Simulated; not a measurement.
# CH3Br: one structure at several levels

A test off equilibrium: a structure displaced at random from a GFN2-xTB minimum is computed at several levels, and each is set against CCSD(T).

Computed with an electronic-structure code, Gaussian basis. Level: single points in def2-TZVPP.

Cores are frozen in the correlated methods. Filled d shells of the heavier atoms are correlated. B3LYP uses VWN-RPA correlation.

### Step 1. The system as given

SMILES `CBr`, 5 atoms, charge 0, spin multiplicity 1.

Atoms are counted from 1 here; the program's logs count them from 0.

Bond lengths: C1–Br2 1.834 Å, C1–H3 1.065 Å, C1–H4 1.100 Å, C1–H5 1.042 Å. Angles: Br2–C1–H3 112.6°, Br2–C1–H4 106.9°, Br2–C1–H5 108.0°, H3–C1–H4 107.9°, H3–C1–H5 113.2°, H4–C1–H5 107.9°.

Coordinates:

```
atom    x (Å)    y (Å)    z (Å)
  C1  -0.0894   0.1186   0.0485
 Br2   0.9510  -1.1228  -0.8108
  H3   0.4678   0.9652   0.3744
  H4  -0.5059  -0.3751   0.9385
  H5  -0.8819   0.3664  -0.5816
```

### Step 2. CCSD(T)/def2-TZVPP

Contents of run/in.yaml:

```yaml
crystal:
  periodic: [false, false, false]
  atoms:
    - {symbol: C, position_ang: [-0.089400, 0.118600, 0.048500]}
    - {symbol: Br, position_ang: [0.951000, -1.122800, -0.810800]}
    - {symbol: H, position_ang: [0.467800, 0.965200, 0.374400]}
    - {symbol: H, position_ang: [-0.505900, -0.375100, 0.938500]}
    - {symbol: H, position_ang: [-0.881900, 0.366400, -0.581600]}
basis:
  gaussian: {orbitals: def2-TZVPP}
correlation: {method: ccsd_t}
output: {forces: true}
```

No record of the launch command was kept for these runs.

### Step 3. PBE0-D4/def2-TZVPP

run/in.yaml, as its differences from that of step 2:

```diff
@@ -10,3 +10,3 @@
   gaussian: {orbitals: def2-TZVPP}
-correlation: {method: ccsd_t}
-output: {forces: true}
+hamiltonian: {xc: pbe0, dispersion: d4}
+output: {forces: true, orbitals: {seedname: orbitals}}
```

### Step 4. wB97M-V/def2-TZVPP

run/in.yaml, as its differences from that of step 3:

```diff
@@ -10,3 +10,3 @@
   gaussian: {orbitals: def2-TZVPP}
-hamiltonian: {xc: pbe0, dispersion: d4}
-output: {forces: true, orbitals: {seedname: orbitals}}
+hamiltonian: {xc: {name: wB97M-V}}
+output: {forces: true}
```

### Step 5. r2SCAN-D4/def2-TZVPP

run/in.yaml, as its differences from that of step 4:

```diff
@@ -10,3 +10,3 @@
   gaussian: {orbitals: def2-TZVPP}
-hamiltonian: {xc: {name: wB97M-V}}
+hamiltonian: {xc: r2scan, dispersion: d4}
 output: {forces: true}
```

### Step 6. PBE-D4/def2-TZVPP

run/in.yaml, as its differences from that of step 5:

```diff
@@ -10,3 +10,3 @@
   gaussian: {orbitals: def2-TZVPP}
-hamiltonian: {xc: r2scan, dispersion: d4}
+hamiltonian: {xc: pbe, dispersion: d4}
 output: {forces: true}
```

### Step 7. B3LYP-D4/def2-TZVPP

run/in.yaml, as its differences from that of step 6:

```diff
@@ -10,3 +10,3 @@
   gaussian: {orbitals: def2-TZVPP}
-hamiltonian: {xc: pbe, dispersion: d4}
+hamiltonian: {xc: {name: B3LYP}, dispersion: d4}
 output: {forces: true}
```

### Step 8. SPW92/def2-TZVPP

run/in.yaml, as its differences from that of step 7:

```diff
@@ -10,3 +10,3 @@
   gaussian: {orbitals: def2-TZVPP}
-hamiltonian: {xc: {name: B3LYP}, dispersion: d4}
+hamiltonian: {xc: lda}
 output: {forces: true}
```

(Steps that only read results are left out.)

**Question.** What will these runs give? Wanted: energy less free atoms, CCSD(T)/def2-TZVPP; RMS force component; RMS force error; HOMO and LUMO, PBE0-D4; T1 diagnostic.

As calculated:

| quantity | value |
| --- | --- |
| energy less free atoms, CCSD(T)/def2-TZVPP | -1559.0 kJ/mol |
| RMS force component | 0.964 to 1.087 eV/Å over the methods |
| RMS force error | PBE0-D4 0.072, wB97M-V 0.033, r2SCAN-D4 0.012, PBE-D4 0.137, B3LYP-D4 0.080, SPW92 0.279 eV/Å |
| HOMO and LUMO, PBE0-D4 | -7.83 and 0.70 eV |
| T1 diagnostic | 0.006 |

**Reading.** Against CCSD(T) the functionals' energies less atoms differ by -245.1 to -27.3 kJ/mol, PBE-D4 by -52.8 kJ/mol. A larger basis would deepen the CCSD(T) value, while the functionals are nearly converged already, so the order here is not reliable. For forces r2SCAN-D4 does best and SPW92 worst. Frozen-core CCSD(T) forces in triple zeta carry basis errors of their own, and this is one geometry, so small gaps rank nothing.

**Sources of the measured values.**

Bromomethane is a symmetric top of C₃ᵥ symmetry, in which a polar single bond along the threefold axis joins a methyl group to bromine. The values below are compiled ones from reference works, and serve as a guide rather than as a fine test of a calculation.

The length of the C–Br bond is given as 1.939 Å from spectroscopy [6], as 1.936 Å in an older literature value [7] and as 193 pm [5]. The rotational constant B, perpendicular to the axis, is 9568.19 MHz [12]; the ground-state B₀ of 0.319160 cm⁻¹ [1] is the same result in other units. Its size fits the isotopologue with ⁷⁹Br, whose mass is the one to use in a comparison.

The polarity of the bond shows in the gas-phase dipole moment, listed as 1.82 D [2], 1.822 D [3] and 1.81 D [4]. The mean polarisability is 5.51 × 10⁻²⁴ cm³, an older value [17].

Infrared spectroscopy of the gas gives all six fundamentals. The C–Br stretch ν₃ lies at 611 cm⁻¹, the methyl rock ν₆ at 953.8 cm⁻¹, and the symmetric and degenerate methyl deformations ν₂ and ν₅ at 1305.1 and 1443.1 cm⁻¹ [1]. The symmetric and degenerate C–H stretches, ν₁ and ν₄, are at 2972 and 3056.3 cm⁻¹ [1]. These are observed, anharmonic frequencies: harmonic ones would be higher, by roughly 4 % for the C–H stretches and by only 1 or 2 % for the C–Br stretch.

Breaking the C–Br bond to give CH₃ and Br takes 294 kJ/mol [5]. A static well depth computed without spin-orbit coupling should be larger, for two reasons. The molecule loses roughly 17 kJ/mol of zero-point energy on dissociation, and spin-orbit coupling lowers the free bromine atom by roughly 15 kJ/mol.

The standard enthalpy of formation of the gas is −35.5 kJ/mol in one reference work [10] and −35.4 kJ/mol in another [11]. An older compilation has −8.4 kcal/mol at 298 K, or about −35 kJ/mol, and −4.72 kcal/mol at 0 K [9]. The two temperatures thus differ by 3.7 kcal/mol, and a computed value has to be matched to the right one. By convention the standard state of bromine at 298 K is the liquid, not gaseous Br₂.

The lone pairs on bromine govern the remaining energies. The first ionisation potential is 10.54 eV, a literature value quoted in a reference work [16], and the proton affinity is 664.2 kJ/mol [8]. In the ultraviolet, the A–X absorption is a continuum with its maximum at 49000 cm⁻¹ [1]; this is the top of a broad band, not an adiabatic excitation energy.

Methyl proton shifts of 2.69 ppm [13], 2.7 ppm [14] and, relative to tetramethylsilane, 2.68 ppm [15] are also tabulated. They are probably solution values, and so are doubtful as data for the free molecule.

Sources

[1] a printed reference work, on electronic states and constants of methyl halide molecules
[2] a printed reference work, on dipole moments of bonds and organic groups
[3] a printed reference work, on permittivity and dipole moments of gases
[4] a printed reference work, on selected electric dipole moments of small molecules
[5] a printed reference work, on naming, properties and preparation of alkyl halides
[6] a printed reference work, on bond lengths and angles of small carbon compounds
[7] a printed reference work, on hydrolysis kinetics and structure of acyl halides
[8] a printed reference work, on gas-phase proton affinities of small molecules
[9] a printed reference work, on thermochemical properties of small carbon compounds
[10] a printed reference work, on standard thermodynamic properties of carbon compounds
[11] a printed reference work, on standard thermodynamic properties of chemical substances
[12] a printed reference work, on rotational energy levels of symmetric rotor molecules
[13] a printed reference work, on organic acidities, proton shifts and infrared bands
[14] a printed reference work, on proton NMR shifts, units and azeotrope tables
[15] a printed reference work, on proton NMR chemical shifts and substituent effects
[16] a printed reference work, on ion-molecule reactions of neopentane with additives
[17] a printed reference work, on dielectric and polar properties of organic molecules

Timing: 7 timed runs behind this (inputs of 5 atoms) needed 0.45 to 25 s of wall time each (median 0.85 s), on 4 threads (processor not recorded). Among them: PBE-D4/def2-TZVPP, 0.65 s; PBE0-D4/def2-TZVPP, 0.8 s; B3LYP-D4/def2-TZVPP, 0.85 s; r2SCAN-D4/def2-TZVPP, 1.4 s; wB97M-V/def2-TZVPP, 2.5 s; CCSD(T)/def2-TZVPP, 25 s. Each time covers all that its run computed. The program was a development build.
